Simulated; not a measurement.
# CH₂ (triplet): one species, many methods

How much do the methods differ for CH₂ (triplet)? The plan is to run it at one geometry with functionals of several rungs and with coupled cluster. The yardstick is the atomisation energy at the CCSD(T) limit.

The runs use an electronic-structure code, Gaussian basis; functionals in def2-TZVPP, the program's frozen cores in correlated methods.

The runs, in order: LDA (SPW92), PBE-D4, revPBE-D4, BLYP-D4, r2SCAN-D4, B97M-V, PBE0-D4, B3LYP-D4, r2SCANh-D4, r2SCAN0-D4, HSE06-D4, BHLYP-D4, CAM-B3LYP-D4, LC-ωPBE, ωB97X-V, ωB97M-V, B2PLYP, PBE-QIDH; CCSD(T)/def2-SVP; CCSD(T)/def2-TZVPP; CCSD(T)/def2-QZVPP; extrapolation to the limit; RPA on PBE.

### Step 1. The geometry

All runs share one geometry, relaxed beforehand with PBE0-D4 in a triple-zeta def2 set.

SMILES `[CH2]`, 3 atoms, charge 0, spin multiplicity 3.

Atoms are counted from 1 here; the program's logs count them from 0.

Bond lengths: C1–H2 1.079 Å, C1–H3 1.079 Å. Angles: H2–C1–H3 134.9°.

### Step 2. LDA

This LDA is Slater exchange with PW92 correlation.

in.yaml reads:

```yaml
crystal:
  periodic: [false, false, false]
  atoms:
    - {symbol: C, position_ang: [0.164514, -0.210388, 0.069345]}
    - {symbol: H, position_ang: [0.556440, 0.743459, 0.386513]}
    - {symbol: H, position_ang: [-0.720954, -0.533072, -0.455858]}
basis:
  gaussian: {orbitals: def2-TZVPP}
magnetization: {spin_polarized: true, initial_magnetization: 2}
hamiltonian: {xc: lda}
output: {orbitals: {seedname: orbitals}}
```

Run with:

```sh
$ dft run in.yaml --threads 2 --pin off --events-out ev --progress --plain --max-ram 32768MiB --backend cpu
```

After this run come: PBE-D4 (GGA); revPBE-D4 (GGA); BLYP-D4 (GGA); r2SCAN-D4 (meta-GGA); B97M-V (meta-GGA); PBE0-D4 (hybrid); B3LYP-D4 (hybrid); r2SCANh-D4 (hybrid); r2SCAN0-D4 (hybrid); HSE06-D4 (hybrid); BHLYP-D4 (hybrid); CAM-B3LYP-D4 (range-separated); LC-ωPBE (range-separated); ωB97X-V (range-separated); ωB97M-V (range-separated); B2PLYP (double hybrid); PBE-QIDH (double hybrid); CCSD(T) in def2-SVP; CCSD(T) in def2-TZVPP; CCSD(T) in def2-QZVPP; RPA on PBE orbitals.

Before running them: what should the planned runs give, taken together? Wanted: atomisation energy, CCSD(T)/CBS; farthest beyond LDA; mean size of error, GGA; mean size of error, meta-GGA; mean size of error, hybrid; mean size of error, range-separated; mean size of error, double hybrid; gap, smallest and largest; T1 diagnostic.

As calculated:

| quantity | value |
| --- | --- |
| atomisation energy, CCSD(T)/CBS | 8.251 eV |
| functionals within 0.041 eV (0.5 %) | BLYP-D4, B97M-V, ωB97M-V, B2PLYP |
| farthest beyond LDA | r2SCAN-D4 (+0.282 eV) |
| mean size of error, GGA | 0.092 eV |
| mean size of error, meta-GGA | 0.155 eV |
| mean size of error, hybrid | 0.157 eV |
| mean size of error, range-separated | 0.085 eV |
| mean size of error, double hybrid | 0.041 eV |
| gap, smallest and largest | 1.94 eV (LDA (SPW92)), 10.93 eV (LC-ωPBE) |
| T1 diagnostic | 0.0113 |
| triples share of the correlation energy | 2.4 % |

The LDA atomisation energy is off by 0.966 eV (12 %): it overbinds. PBE-D4 misses by +0.196 eV. Double hybrids carry the basis error of their MP2 part in triple zeta, and no dispersion term here, so their miss is partly the set-up's. Taken by rung, double hybrid functionals do best (0.041 eV on average) and hybrid ones worst beyond LDA (0.157 eV). The mean of the hybrids holds BHLYP, with half exact exchange. The reference freezes the cores and leaves out relativity and excitations past (T), so misses under about 0.041 eV can't be ranked. Hartree-Fock recovers 81 % of the binding; the rest is correlation. CCSD(T) in def2-SVP is off by -0.262 eV, worse than the median functional, from the basis alone. Orbital gaps span 1.9 to 10.9 eV; exact exchange widens them.

**Sources of the measured values.**

Methylene has a triplet ground state, ³B₁, and a low-lying singlet, ¹A₁, which must be kept apart in any comparison. Compiled gas-phase enthalpies of formation are 392.9 kJ/mol at 0 K and 392 kJ/mol at 298 K [2], with a further standard value of 390.4 kJ/mol [3]. They fit the triplet, since the singlet lies roughly 40 kJ/mol higher. An old compiled value, 92.25 ± 1 kcal/mol at 0 K [1], is about 7 kJ/mol below the other 0 K value, a gap wider than its own uncertainty, and is doubtful. In a calculation that goes through atomisation, zero-point motion matters most: it makes the 0 K atomisation energy roughly 45 kJ/mol smaller than the static one. ZEKE photoelectron spectroscopy of the gas-phase radical gives an adiabatic ionisation energy of 10.3864 ± 0.0004 eV from the triplet ground state [5]. A compiled first ionisation energy of 10.396 eV [6] is higher by about 0.01 eV, far more than the ZEKE uncertainty. The compiled electron affinity is 0.652 ± 0.006 eV [4].

The compiled C–H length in the triplet is 1.078 Å [9] or, in an older value, 1.08 Å [8]; another compilation gives 1.085 Å for methylene without naming the state [7], which is somewhat too long for the triplet and should not be preferred. In the singlet the bond is longer, 1.111 Å [9]. The H–C–H angle separates the two states far more clearly. A spectroscopic value of 136° [10] fits the triplet, though it is an older figure and later work gives about 134°. For the singlet the compiled angles are 102.4° [8] and 103.2° [11]; the second is an old value, and later work supports the first. The triplet bends easily towards linearity, so vibrational averaging opens its angle beyond the equilibrium one. These compiled geometries serve to identify the state rather than as fine tests of a method.

Sources

[1] a printed reference work, on enthalpies of formation of small gas molecules
[2] a printed reference work, on gas-phase heats of formation of small molecules
[3] a printed reference work, on standard thermodynamic properties of chemical substances
[4] a printed reference work, on electron affinities of molecules and radicals
[5] a printed reference work, on photoelectron spectroscopy and thermochemistry of reactive organic molecules
[6] a printed reference work, on gas-phase proton affinities and ionisation energies
[7] a printed reference work, on fitting interatomic potentials for hydrocarbons
[8] a printed reference work, on diatomics-in-molecules potential energy surfaces of small hydrides
[9] a printed reference work, on equilibrium geometries of small main-group molecules
[10] a printed reference work, on molecular orbital theory and small molecule structures
[11] a printed reference work, on semiempirical molecular orbital calculations of molecular geometries

Cost: 22 of the runs behind this (inputs of 3 atoms) needed 0.4 to 5.5 s of wall time each (median 0.64 s), on 2 threads of AMD EPYC 7R13. Of these: BHLYP-D4/def2-TZVPP single point, 0.41 s; revPBE-D4/def2-TZVPP single point, 0.46 s; CAM-B3LYP-D4/def2-TZVPP single point, 0.51 s; r2SCANh-D4/def2-TZVPP single point, 0.81 s; CCSD(T)/def2-TZVPP single point, 1 s; CCSD(T)/def2-QZVPP single point, 5.5 s. This isn't a like-for-like benchmark. The hosts were shared, so the times are rough. The program was a development build.
